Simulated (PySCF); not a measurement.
# CF4 (tetrafluoromethane) at 6 levels

Aim: a comparison of 6 runs (B3LYP/aug-cc-pVDZ, BHLYP/aug-cc-pVDZ, PBE/aug-cc-pVDZ, PBE0/aug-cc-pVDZ, revPBE/aug-cc-pVDZ, CCSD(T)/aug-cc-pVDZ) of CF4 (tetrafluoromethane). The job is set up through a Python script.

The results are computed with PySCF 2.14.0.

**What is known from experiment.**

Reference works give the enthalpy of formation of the gas from the elements as −933.03 kJ/mol under standard conditions [1] and as −933.2 kJ/mol [2]; a compiled value for 0 K is −927.9 kJ/mol [3]. The last is the closest to a calculated reaction energy, but it still contains zero-point motion. That of the molecule amounts to roughly 45 kJ/mol and is offset only in part by that of the elements.

The mean static polarisability, from the dielectric constant, is compiled as 4.270 × 10⁻⁴⁰ C² m² J⁻¹ [5]. A compiled polarisability volume of 38.38 × 10⁻²⁵ cm³ [6] is the same quantity in other units, and the two agree. A dielectric measurement also takes in the vibrational polarisation, which is large for the strongly polar C–F bonds, so a purely electronic polarisability at fixed nuclei lies lower.

The compiled proton affinity is 529.3 kJ/mol [4]. X-ray photoelectron spectroscopy of the free molecule gave a C 1s binding energy of 301.8 ± 0.2 eV, a compiled value from work of 1970 [7].

Two values are less secure. The compiled F 1s binding energy, 695.0 ± 0.2 eV by the same technique [7], is an old one and lies somewhat below later determinations. The first ionisation energy is compiled as 16.0 eV [8], but CF₄⁺ dissociates promptly to CF₃⁺ and F, so this figure is unsuitable for comparison with an adiabatic energy.

Sources

[1] a printed reference work, on standard thermodynamic data of inorganic and organic substances
[2] a printed reference work, on thermochemical and physical properties of inorganic compounds
[3] a printed reference work, on standard thermodynamic properties of substances
[4] a printed reference work, on gas-phase proton affinities of small molecules
[5] a printed reference work, on molecular polarisabilities and hyperpolarisabilities of small molecules
[6] a printed reference work, on physical properties of adsorbate gases and vapors
[7] a printed reference work, on core-level binding energies of small gas molecules
[8] a printed reference work, on ionization and energy loss in detector gases

The runs below aren't set against these values.

### Step 1. Starting point

The species is CF4 (5 atoms), meant as a singlet with charge 0. SMILES: `FC(F)(F)F`. The coordinates come from a PBE0-D4/def2-TZVP relaxation.

Bond lengths: F1–C2 1.318 Å, C2–F3 1.318 Å, C2–F4 1.318 Å, C2–F5 1.318 Å. Angles: F1–C2–F3 109.5°, F1–C2–F4 109.5°, F1–C2–F5 109.5°, F3–C2–F4 109.5°, F3–C2–F5 109.5°, F4–C2–F5 109.5°.

### Step 2. A single-point energy at B3LYP/aug-cc-pVDZ (run 1)

Input file input.py:

```python
from pyscf import gto, dft

mol = gto.Mole()
mol.atom = '''
F   -0.850100   0.025300   0.989500
C    0.010000  -0.014700  -0.008300
F    1.157500  -0.501300   0.420100
F   -0.464000  -0.786000  -0.966200
F    0.196600   1.203000  -0.476700
'''
mol.verbose = 3
mol.basis = 'aug-cc-pvdz'
mol.max_memory = 1860
mol.spin = 0
mol.build()

mf = dft.RKS(mol)
mf.xc = 'b3lyp'
mf.grids.level = 5
mf.conv_tol = 1e-10
mf.kernel()
if not mf.converged:
    mf = mf.newton().run(mf.mo_coeff, mf.mo_occ)

energy = mf.e_tot
print('E(%s) = %.9f' % ('B3LYP', energy))
```

The run is started by

```console
OMP_NUM_THREADS=1 python input.py
```

What it wrote:

```text
converged SCF energy = -437.543293170864
E(B3LYP) = -437.543293171
```

Wall time 25 s (1 thread of Intel Xeon at 2.70GHz, shared host); peak memory 0.62 GiB.

### Step 3. A single-point energy at BHLYP/aug-cc-pVDZ (run 2)

Input file input.py:

```python
from pyscf import gto, dft

mol = gto.M(
    atom='''
F       -0.850100       0.025300       0.989500
C        0.010000      -0.014700      -0.008300
F        1.157500      -0.501300       0.420100
F       -0.464000      -0.786000      -0.966200
F        0.196600       1.203000      -0.476700
''',
    spin=0,
    max_memory=1860,
    basis='aug-cc-pvdz',
    verbose=4,
)

mf = dft.RKS(mol)
mf.xc = 'bhandhlyp'
mf.conv_tol = 1e-10
mf.grids.level = 5
mf.kernel()
if not mf.converged:
    mf = mf.newton().run(mf.mo_coeff, mf.mo_occ)

e_tot = mf.e_tot
print('E = %.10f Eh' % e_tot)
```

The run is started by

```console
OMP_NUM_THREADS=1 python input.py
```

What it wrote:

```text
PySCF version 2.14.0

[... 71 lines left out ...]
converged SCF energy = -437.38170776891
E = -437.3817077689 Eh
```

It took 23 s on 1 thread of Intel Xeon at 2.70GHz, shared host; peak memory 0.62 GiB.

### Step 4. The energy at PBE/aug-cc-pVDZ (run 3)

Input file input.xyz:

```xyz
5

F     -0.850100     0.025300     0.989500
C      0.010000    -0.014700    -0.008300
F      1.157500    -0.501300     0.420100
F     -0.464000    -0.786000    -0.966200
F      0.196600     1.203000    -0.476700
```

Input file job.py:

```python
# FC(F)(F)F
from pyscf import gto, dft

mol = gto.M(
    atom='input.xyz',
    basis='aug-cc-pvdz',
    charge=0,
    verbose=3,
    max_memory=1860,
)

mf = dft.RKS(mol, xc='pbe')
mf.grids.level = 5
mf.conv_tol = 1e-10
mf.kernel()
if not mf.converged:
    mf = mf.newton().run(mf.mo_coeff, mf.mo_occ)

etot = mf.e_tot
print('E = %.10f Eh' % etot)
```

The run is started by

```console
OMP_NUM_THREADS=1 python job.py
```

What it wrote:

```text
converged SCF energy = -437.13579756268
E = -437.1357975627 Eh
```

Wall time 20 s (1 thread of Intel Xeon at 2.70GHz, shared host); peak memory 0.62 GiB.

Runs 4 to 5 aren't shown in full; the table further down has their settings and results.

### Step 5. The energy at CCSD(T)/aug-cc-pVDZ (run 6)

Input file input.py:

```python
from pyscf import gto, scf, cc

molecule = gto.M(
    atom='''
F       -0.850100       0.025300       0.989500
C        0.010000      -0.014700      -0.008300
F        1.157500      -0.501300       0.420100
F       -0.464000      -0.786000      -0.966200
F        0.196600       1.203000      -0.476700
''',
    max_memory=1860,
    verbose=3,
    spin=0,
    basis='aug-cc-pvdz',
)

mf = scf.RHF(molecule)
mf.conv_tol = 1e-10
mf.kernel()
if not mf.converged:
    mf = mf.newton().run(mf.mo_coeff, mf.mo_occ)

mycc = cc.CCSD(mf, frozen=5)
mycc.kernel()
e_t = mycc.ccsd_t()
e_final = mycc.e_tot + e_t
print('Final energy', e_final)
```

The run is started by

```console
OMP_NUM_THREADS=1 python input.py
```

What it wrote:

```text
converged SCF energy = -435.694725212366
E(CCSD) = -436.6403336976956  E_corr = -0.9456084853296332
CCSD(T) correction = -0.024688215770738
Final energy -436.6650219134663
```

Wall time 1.9 min (1 thread of Intel Xeon at 2.70GHz, shared host); peak memory 1.5 GiB.

### Step 6. The series

| run | level | integration grid | frozen core orbitals | energy (Eh) | dipole moment (D) of the reference | HOMO energy (eV) | LUMO energy (eV) | wall time |
| --- | --- | --- | --- | --- | --- | --- | --- | --- |
| 1 | B3LYP/aug-cc-pVDZ | 5 | – | -437.543293 | 0.00 | -12.33 | 0.21 | 25 s |
| 2 | BHLYP/aug-cc-pVDZ | 5 | – | -437.381708 | 0.00 | -14.94 | 0.86 | 23 s |
| 3 | PBE/aug-cc-pVDZ | 5 | – | -437.135798 | 0.00 | -10.38 | -0.09 | 20 s |
| 4 | PBE0/aug-cc-pVDZ | 5 | – | -437.134670 | 0.00 | -12.66 | 0.56 | 22 s |
| 5 | revPBE/aug-cc-pVDZ | 5 | – | -437.403464 | 0.00 | -10.30 | -0.16 | 18 s |
| 6 | CCSD(T)/aug-cc-pVDZ | – | 5 | -436.665022 | 0.00 | -18.65 | 2.16 | 1.9 min |

### Step 7. Outcome

```
                                          quantity          value
                               run 6: total energy  -436.66502 Eh
       run 6: dipole moment (Hartree–Fock density)         0.00 D
        run 6: HOMO energy (Hartree–Fock orbitals)      -18.65 eV
        run 6: LUMO energy (Hartree–Fock orbitals)        2.16 eV
      run 6: HOMO–LUMO gap (Hartree–Fock orbitals)       20.81 eV
run 6: correlation energy (5 core orbitals frozen)     -970.3 mEh
                             run 6: (T) correction     -24.69 mEh
                              run 6: T1 diagnostic          0.013
```

What this shows: Over runs 1, 2, 3, 4, 5 the HOMO–LUMO gap runs from 10.13 eV (revPBE/aug-cc-pVDZ) to 15.80 eV (BHLYP/aug-cc-pVDZ). Totals of different functionals can't be ranked against each other. All runs together took 3.7 min, the longest 1.9 min.
